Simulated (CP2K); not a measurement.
# One shape, several levels: HI (hydrogen iodide)

Aim: a comparison of 5 runs (BLYP-D3(BJ)/DZVP-MOLOPT-SR-GTH, PBE/DZVP-MOLOPT-SR-GTH, PBE/TZV2P-MOLOPT-PBE-GTH, r2SCAN/TZV2P-MOLOPT-SCAN-GTH, revPBE-D3(BJ)/TZV2P-MOLOPT-PBE-GTH) of HI (hydrogen iodide). 

The calculation is run with CP2K 2026.2.

**Experimental background.**

Hydrogen iodide is a heteronuclear diatomic molecule, described here as a gas by values taken from reference works.

The equilibrium H–I distance from microwave spectroscopy is $1.6090$ Å [9]. Other compilations give $1.608$ Å for the vapour [8] and $1.61$ Å, the latter resting mainly on molecular spectroscopy [7].

Infrared spectroscopy of the vapour places the H–I stretch at $2230\ \mathrm{cm^{-1}}$ [8]. The harmonic stretching constant, from a compilation of 1950, is $2309.53\ \mathrm{cm^{-1}}$ [15]. These are different quantities: anharmonicity puts the observed transition about $80\ \mathrm{cm^{-1}}$ below the harmonic constant, and it is the latter that corresponds to a frequency obtained from the curvature of the potential at its minimum.

For dissociation into gaseous hydrogen and iodine atoms at $298$ K, compiled thermochemical data give $71.3\ \mathrm{kcal\,mol^{-1}}$ [1]. A bond enthalpy at the same temperature, compiled from spectroscopic or mass-spectrometric work, is $71.4 \pm 0.2\ \mathrm{kcal\,mol^{-1}}$ [2], and a further tabulated bond energy is $70.5\ \mathrm{kcal\,mol^{-1}}$ [3]. Relative to a static well depth computed without spin–orbit coupling, the dissociation enthalpy at $298$ K is lowered by roughly $7\ \mathrm{kcal\,mol^{-1}}$ through the spin–orbit stabilisation of the free iodine atom and by roughly $3\ \mathrm{kcal\,mol^{-1}}$ through zero-point motion, while thermal terms raise it by roughly $1\ \mathrm{kcal\,mol^{-1}}$.

The enthalpy of formation of the gas from the elements, with solid iodine as the reference state, is positive. Values at $298$ K are $25.94\ \mathrm{kJ\,mol^{-1}}$ [4] and $25.9\ \mathrm{kJ\,mol^{-1}}$ [5]; another compilation gives a standard value of $26.50 \pm 0.1\ \mathrm{kJ\,mol^{-1}}$ [6]. The difference of about $0.6\ \mathrm{kJ\,mol^{-1}}$ exceeds the uncertainty quoted with the last figure, which is the one to prefer; the two lower values are outdated.

The electric dipole moment is small, with listed magnitudes of $0.45$ D [10] and $0.44$ D [12]. A value in SI units, $1.47 \times 10^{-30}\ \mathrm{C\,m}$ [11], also corresponds to $0.44$ D.

The mean polarisability, expressed as a volume, is $5.45$ Å$^3$ in one compilation [11] and $5.40$ Å$^3$ in an older one [13]. Molar refraction gives $5.12$ Å$^3$ [14], an older value that is somewhat low.

In the deuterated molecule DI, the nuclear quadrupole coupling of $^{127}\mathrm{I}$ has an absolute value of $1823$ MHz [16].

Sources

[1] a printed reference work, on bond dissociation energies of gaseous molecules
[2] a printed reference work, on ionic radii and diatomic bond strengths tables
[3] a printed reference work, on bond properties of heteronuclear diatomic molecules
[4] a printed reference work, on standard thermodynamic data of elements and compounds
[5] a printed reference work, on standard enthalpies of formation of common compounds
[6] a printed reference work, on standard thermodynamic data of inorganic substances
[7] a printed reference work, on bond energies and bond lengths of simple molecules
[8] a printed reference work, on XH stretching frequencies of simple hydrides
[9] a printed reference work, on bond lengths and angles of gas-phase inorganic molecules
[10] a printed reference work, on molecular shape, bond polarity and dipole moments
[11] a printed reference work, on molecular dipole moments, polarizabilities and electron affinities
[12] a printed reference work, on bond lengths and dipole moments of small molecules
[13] a printed reference work, on heats of formation and intermolecular forces of molecules
[14] a printed reference work, on dipole moments and polarizabilities of small molecules
[15] a printed reference work, on vibrational spectra and constants of diatomic molecules
[16] a printed reference work, on nuclear quadrupole coupling in diatomic halides

This is context; the session makes no direct comparison.

## Step 1: The structure to begin with

The species is HI (2 atoms), meant as a singlet with charge 0. As SMILES, `I`. The shape is that of a PBE0-D4/def2-TZVP optimisation.

Bond lengths: I1–H2 1.610 Å.

## Step 2: A single-point energy at BLYP-D3(BJ)/DZVP-MOLOPT-SR-GTH (core potential) (run 1)

File molecule.xyz:

```xyz
2

I     -0.683900     0.245800    -0.346200
H      0.683900    -0.245800     0.346200
```

File run.inp:

```
&GLOBAL
  PROJECT_NAME run
  RUN_TYPE ENERGY
  PRINT_LEVEL MEDIUM
&END GLOBAL
&FORCE_EVAL
  METHOD QUICKSTEP
  &DFT
    BASIS_SET_FILE_NAME BASIS_MOLOPT
    POTENTIAL_FILE_NAME GTH_POTENTIALS
    CHARGE 0
    MULTIPLICITY 1
    &QS
      METHOD GPW
      EPS_DEFAULT 1.0E-10
    &END QS
    # plane-wave cutoff in Ry
    &MGRID
      CUTOFF 400
      REL_CUTOFF 50
      NGRIDS 4
    &END MGRID
    # no periodic images
    &POISSON
      PERIODIC NONE
      POISSON_SOLVER WAVELET
    &END POISSON
    # self-consistent field
    &SCF
      SCF_GUESS ATOMIC
      EPS_SCF 1.0E-06
      MAX_SCF 40
      &OT ON
        MINIMIZER CG
        PRECONDITIONER FULL_ALL
      &END OT
      &OUTER_SCF
        EPS_SCF 1.0E-06
        MAX_SCF 8
      &END OUTER_SCF
    &END SCF
    # exchange and correlation
    &XC
      &XC_FUNCTIONAL BLYP
      &END XC_FUNCTIONAL
      &VDW_POTENTIAL
        POTENTIAL_TYPE PAIR_POTENTIAL
        &PAIR_POTENTIAL
          TYPE DFTD3(BJ)
          PARAMETER_FILE_NAME dftd3.dat
          REFERENCE_FUNCTIONAL BLYP
          R_CUTOFF 15
        &END PAIR_POTENTIAL
      &END VDW_POTENTIAL
    &END XC
    &PRINT
      &MOMENTS
        PERIODIC F
        REFERENCE COM
        MAX_MOMENT 1
      &END MOMENTS
      &MO_CUBES
        NLUMO 1
        NHOMO -1
        WRITE_CUBE F
      &END MO_CUBES
      &HIRSHFELD OFF
      &END HIRSHFELD
    &END PRINT
  &END DFT
  # structure
  &SUBSYS
    # vacuum box
    &CELL
      ABC [angstrom] 11.4 11.4 11.4
      PERIODIC NONE
    &END CELL
    &TOPOLOGY
      COORD_FILE_NAME molecule.xyz
      COORD_FILE_FORMAT XYZ
      &CENTER_COORDINATES
      &END CENTER_COORDINATES
    &END TOPOLOGY
    &KIND I
      BASIS_SET DZVP-MOLOPT-SR-GTH-q7
      POTENTIAL GTH-BLYP-q7
    &END KIND
    &KIND H
      BASIS_SET DZVP-MOLOPT-SR-GTH-q1
      POTENTIAL GTH-BLYP-q1
    &END KIND
  &END SUBSYS
&END FORCE_EVAL
```

The run is started by

```console
$ OMP_NUM_THREADS=1 cp2k.psmp -i run.inp -o run.out
```

What it wrote:

```text
CP2K| version string:                                       CP2K version 2026.2
[...]
 GLOBAL| Method name                                                        CP2K
[...]
 GLOBAL| Run type                                                         ENERGY
[...]
 DFT| Spin restricted Kohn-Sham (RKS) calculation                            RKS
 DFT| Multiplicity                                                             1
[...]
 DFT| Charge                                                                   0
[...]
 FUNCTIONAL| BECKE88:
 FUNCTIONAL| LYP:
[...]
 QS| Method:                                                                 GPW
[...]
 QS| Density cutoff [a.u.]:                                                200.0
[...]
 QS| Relative density cutoff [a.u.]:                                        25.0
[...]
                             - Atoms:                                          2
[...]
                             - Spherical basis functions:                     18
[...]
 Number of electrons:                                                          8
[...]
     1 OT CG       0.15E+00    2.4     0.58557233       -10.5510755769 -1.06E+01
[...]
    27 OT CG       0.91E-01    1.8     0.00000083       -11.9909328639 -7.85E-12
  *** SCF run converged in    27 steps ***
[...]
  Overlap energy of the core charge distribution:               0.00000071685059
  Self energy of the core charge distribution:                -26.09376823908373
  Core Hamiltonian energy:                                      5.38089474423572
  Hartree energy:                                              11.25303568435631
  Exchange-correlation energy:                                 -2.53001872572341
  Dispersion energy:                                           -0.00107704455308
  Total energy:                                               -11.99093286391761
[...]
                     Mulliken Population Analysis
 #  Atom  Element  Kind  Atomic population                           Net charge
       1     I        1          7.057025                             -0.057025
       2     H        2          0.942975                              0.057025
 # Total charge                              8.000000                 -0.000000
[...]
  Dipole moment [Debye]
    X=  0.3266158E+00 Y= -0.1173757E+00 Z=  0.1653180E+00  Total=      0.3844281
[...]
 HOMO - LUMO gap [eV] :    5.971497
 ENERGY| Total FORCE_EVAL ( QS ) energy [hartree]            -11.990932863917608
[...]
```

It took 84 s on 1 thread of Arm Neoverse V2, shared host; peak memory 1.1 GiB.

## Step 3: The energy at PBE/DZVP-MOLOPT-SR-GTH (core potential) (run 2)

File mol.inp:

```
&GLOBAL
   PROJECT mol
   RUN_TYPE ENERGY
   PRINT_LEVEL MEDIUM
&END GLOBAL
&FORCE_EVAL
   METHOD Quickstep
   &DFT
      BASIS_SET_FILE_NAME BASIS_MOLOPT
      POTENTIAL_FILE_NAME GTH_POTENTIALS
      CHARGE 0
      MULTIPLICITY 1
      &QS
         METHOD GPW
         EPS_DEFAULT 1.0E-10
      &END QS
      &MGRID
         CUTOFF 400
         REL_CUTOFF 50
         NGRIDS 4
      &END MGRID
      &POISSON
         PERIODIC NONE
         POISSON_SOLVER WAVELET
      &END POISSON
      &SCF
         SCF_GUESS ATOMIC
         EPS_SCF 1.0E-06
         MAX_SCF 80
         ADDED_MOS 5
         &DIAGONALIZATION
            ALGORITHM STANDARD
         &END DIAGONALIZATION
         &MIXING
            METHOD BROYDEN_MIXING
            ALPHA 0.2
            NBUFFER 8
         &END MIXING
      &END SCF
      &XC
         &XC_FUNCTIONAL PBE
         &END XC_FUNCTIONAL
      &END XC
      &PRINT
         &MOMENTS
            PERIODIC F
            REFERENCE COM
            MAX_MOMENT 1
         &END MOMENTS
         &MO ON
            ENERGIES T
            OCCUPATION_NUMBERS T
            NDIGITS 6
            &EACH
               QS_SCF 0
            &END EACH
            ADD_LAST NUMERIC
         &END MO
         &HIRSHFELD OFF
         &END HIRSHFELD
      &END PRINT
   &END DFT
   &SUBSYS
      &CELL
         ABC [angstrom] 11.4 11.4 11.4
         PERIODIC NONE
      &END CELL
      &COORD
         UNIT bohr
         I     -1.2923837     0.4644947    -0.6542232
         H      1.2923837    -0.4644947     0.6542232
      &END COORD
      &TOPOLOGY
         &CENTER_COORDINATES
         &END CENTER_COORDINATES
      &END TOPOLOGY
      &KIND I
         BASIS_SET DZVP-MOLOPT-SR-GTH-q7
         POTENTIAL GTH-PBE-q7
      &END KIND
      &KIND H
         BASIS_SET DZVP-MOLOPT-SR-GTH-q1
         POTENTIAL GTH-PBE-q1
      &END KIND
   &END SUBSYS
&END FORCE_EVAL
```

The run is started by

```console
$ OMP_NUM_THREADS=1 cp2k.psmp mol.inp > mol.out
```

What it wrote:

```text
CP2K| version string:                                       CP2K version 2026.2
[...]
 GLOBAL| Method name                                                        CP2K
[...]
 GLOBAL| Run type                                                         ENERGY
[...]
 DFT| Spin restricted Kohn-Sham (RKS) calculation                            RKS
 DFT| Multiplicity                                                             1
[...]
 DFT| Charge                                                                   0
[...]
 FUNCTIONAL| PBE:
 QS| Method:                                                                 GPW
[...]
 QS| Density cutoff [a.u.]:                                                200.0
[...]
 QS| Relative density cutoff [a.u.]:                                        25.0
[...]
                             - Atoms:                                          2
[...]
                             - Spherical basis functions:                     18
[...]
 Number of electrons:                                                          8
[...]
     1 NoMix/Diag. 0.20E+00    2.5     0.64134484       -11.9179501952 -1.19E+01
[...]
    18 Broy./Diag. 0.20E+00    2.5     0.00000061       -12.0418734557 -8.41E-06
  *** SCF run converged in    18 steps ***
[...]
  Overlap energy of the core charge distribution:               0.00000071685047
  Self energy of the core charge distribution:                -26.09376823908373
  Core Hamiltonian energy:                                      5.38004319811365
  Hartree energy:                                              11.24346518941043
  Exchange-correlation energy:                                 -2.57161432097404
  Total energy:                                               -12.04187345568322
[...]
                     Mulliken Population Analysis
 #  Atom  Element  Kind  Atomic population                           Net charge
       1     I        1          7.072758                             -0.072758
       2     H        2          0.927242                              0.072758
 # Total charge                              8.000000                  0.000000
[...]
  Dipole moment [Debye]
    X=  0.3785566E+00 Y= -0.1360567E+00 Z=  0.1916307E+00  Total=      0.4455770
 ENERGY| Total FORCE_EVAL ( QS ) energy [hartree]            -12.041873455683216
[...]
```

It took 46 s on 1 thread of Arm Neoverse V2, shared host; peak memory 2 GiB.

Runs 3 to 4 aren't shown in full; the table further down has their settings and results.

## Step 4: The energy at revPBE-D3(BJ)/TZV2P-MOLOPT-PBE-GTH (core potential) (run 5)

molecule.xyz is that of step 2.

File molecule.inp:

```
&GLOBAL
  PROJECT_NAME molecule
  RUN_TYPE ENERGY
  PRINT_LEVEL MEDIUM
&END GLOBAL

&FORCE_EVAL
  METHOD QUICKSTEP
  &DFT
    BASIS_SET_FILE_NAME BASIS_MOLOPT_UZH
    POTENTIAL_FILE_NAME POTENTIAL_UZH
    CHARGE 0
    MULTIPLICITY 1
    &QS
      METHOD GPW
      EPS_DEFAULT 1.0E-10
    &END QS
    &MGRID
      CUTOFF 400
      REL_CUTOFF 50
      NGRIDS 4
    &END MGRID
    &POISSON
      PERIODIC NONE
      POISSON_SOLVER WAVELET
    &END POISSON
    &SCF
      SCF_GUESS ATOMIC
      EPS_SCF 1.0E-06
      MAX_SCF 40
      &OT ON
        MINIMIZER DIIS
        PRECONDITIONER FULL_ALL
      &END OT
      &OUTER_SCF
        EPS_SCF 1.0E-06
        MAX_SCF 5
      &END OUTER_SCF
    &END SCF
    &XC
      &XC_FUNCTIONAL
        &PBE
          PARAMETRIZATION REVPBE
        &END PBE
      &END XC_FUNCTIONAL
      &VDW_POTENTIAL
        POTENTIAL_TYPE PAIR_POTENTIAL
        &PAIR_POTENTIAL
          TYPE DFTD3(BJ)
          PARAMETER_FILE_NAME dftd3.dat
          REFERENCE_FUNCTIONAL revPBE
          R_CUTOFF 15
        &END PAIR_POTENTIAL
      &END VDW_POTENTIAL
    &END XC
    &PRINT
      &MOMENTS
        PERIODIC F
        REFERENCE COM
        MAX_MOMENT 1
      &END MOMENTS
      &MO_CUBES
        NLUMO 5
        NHOMO -1
        WRITE_CUBE F
      &END MO_CUBES
      &HIRSHFELD OFF
      &END HIRSHFELD
    &END PRINT
  &END DFT
  &SUBSYS
    &CELL
      ABC [angstrom] 11.4 11.4 11.4
      PERIODIC NONE
    &END CELL
    &TOPOLOGY
      COORD_FILE_NAME molecule.xyz
      COORD_FILE_FORMAT XYZ
      &CENTER_COORDINATES
      &END CENTER_COORDINATES
    &END TOPOLOGY
    &KIND I
      BASIS_SET TZV2P-MOLOPT-PBE-GTH-q7
      POTENTIAL GTH-PBE-q7
    &END KIND
    &KIND H
      BASIS_SET TZV2P-MOLOPT-PBE-GTH-q1
      POTENTIAL GTH-PBE-q1
    &END KIND
  &END SUBSYS
&END FORCE_EVAL
```

The run is started by

```console
$ OMP_NUM_THREADS=1 cp2k.psmp molecule.inp > molecule.out
```

What it wrote:

```text
CP2K| version string:                                       CP2K version 2026.2
[...]
 GLOBAL| Method name                                                        CP2K
[...]
 GLOBAL| Run type                                                         ENERGY
[...]
 DFT| Spin restricted Kohn-Sham (RKS) calculation                            RKS
 DFT| Multiplicity                                                             1
[...]
 DFT| Charge                                                                   0
[...]
 FUNCTIONAL| PBE:
[...]
 QS| Method:                                                                 GPW
[...]
 QS| Density cutoff [a.u.]:                                                200.0
[...]
 QS| Relative density cutoff [a.u.]:                                        25.0
[...]
                             - Atoms:                                          2
[...]
                             - Spherical basis functions:                     43
[...]
 Number of electrons:                                                          8
[...]
     1 OT DIIS     0.15E+00    2.5     0.08329695       -11.9889286942 -1.20E+01
[...]
     9 OT DIIS     0.15E+00    2.1     0.00000097       -12.0659765150 -4.43E-10
  *** SCF run converged in     9 steps ***
[...]
  Overlap energy of the core charge distribution:               0.00000072341428
  Self energy of the core charge distribution:                -26.08958601548102
  Core Hamiltonian energy:                                      5.38457873174470
  Hartree energy:                                              11.23418302962266
  Exchange-correlation energy:                                 -2.59393735314718
  Dispersion energy:                                           -0.00121563120149
  Total energy:                                               -12.06597651504805
[...]
                     Mulliken Population Analysis
 #  Atom  Element  Kind  Atomic population                           Net charge
       1     I        1          7.043144                             -0.043144
       2     H        2          0.956856                              0.043144
 # Total charge                              8.000000                 -0.000000
[...]
  Dipole moment [Debye]
    X=  0.3914132E+00 Y= -0.1406779E+00 Z=  0.1981385E+00  Total=      0.4607098
[...]
 WARNING : did not converge in ot_eigensolver
 number of iterations          299  exceeded maximum
 current gradient / target gradient   5.1222428889512492E-005  /    1.0000000000000001E-005
[...]
 HOMO - LUMO gap [eV] :    5.241069
 ENERGY| Total FORCE_EVAL ( QS ) energy [hartree]            -12.065976515048048
[...]
```

It took 22 s on 1 thread of Arm Neoverse V2, shared host; peak memory 1.1 GiB.

## Step 5: The series

```
run                                                level  core potential  iteration cap  energy (Eh)  dipole moment (D)  HOMO energy (eV)  LUMO energy (eV)  wall time
  1      BLYP-D3(BJ)/DZVP-MOLOPT-SR-GTH (core potential)        GTH-BLYP             40   -11.990933               0.38             -6.51             -0.54       84 s
  2              PBE/DZVP-MOLOPT-SR-GTH (core potential)         GTH-PBE             80   -12.041873               0.45             -6.69             -0.66       46 s
  3            PBE/TZV2P-MOLOPT-PBE-GTH (core potential)         GTH-PBE             30   -12.043486               0.46             -6.76             -1.54       21 s
  4        r2SCAN/TZV2P-MOLOPT-SCAN-GTH (core potential)        GTH-SCAN            150   -12.081225               0.49             -6.97             -1.22       50 s
  5  revPBE-D3(BJ)/TZV2P-MOLOPT-PBE-GTH (core potential)         GTH-PBE             40   -12.065977               0.46             -6.74             -1.50       22 s
```

## Step 6: Results

| quantity | value |
| --- | --- |
| run 5: total energy | -12.06598 Eh |
| run 5: dipole moment | 0.46 D |
| run 5: HOMO energy | -6.74 eV |
| run 5: LUMO energy | -1.50 eV |
| run 5: HOMO–LUMO gap | 5.24 eV |
| run 5: dispersion energy | -3.19 kJ/mol |

**Reading.** The dipole moment (its size) runs from 0.38 D (BLYP-D3(BJ)/DZVP-MOLOPT-SR-GTH) to 0.49 D (r2SCAN/TZV2P-MOLOPT-SCAN-GTH). The two ends differ in method and basis. The HOMO–LUMO gap runs from 5.23 eV (PBE/TZV2P-MOLOPT-PBE-GTH) to 6.02 eV (PBE/DZVP-MOLOPT-SR-GTH). Totals of different functionals can't be ranked against each other. All runs together took 3.7 min, the longest 84 s.
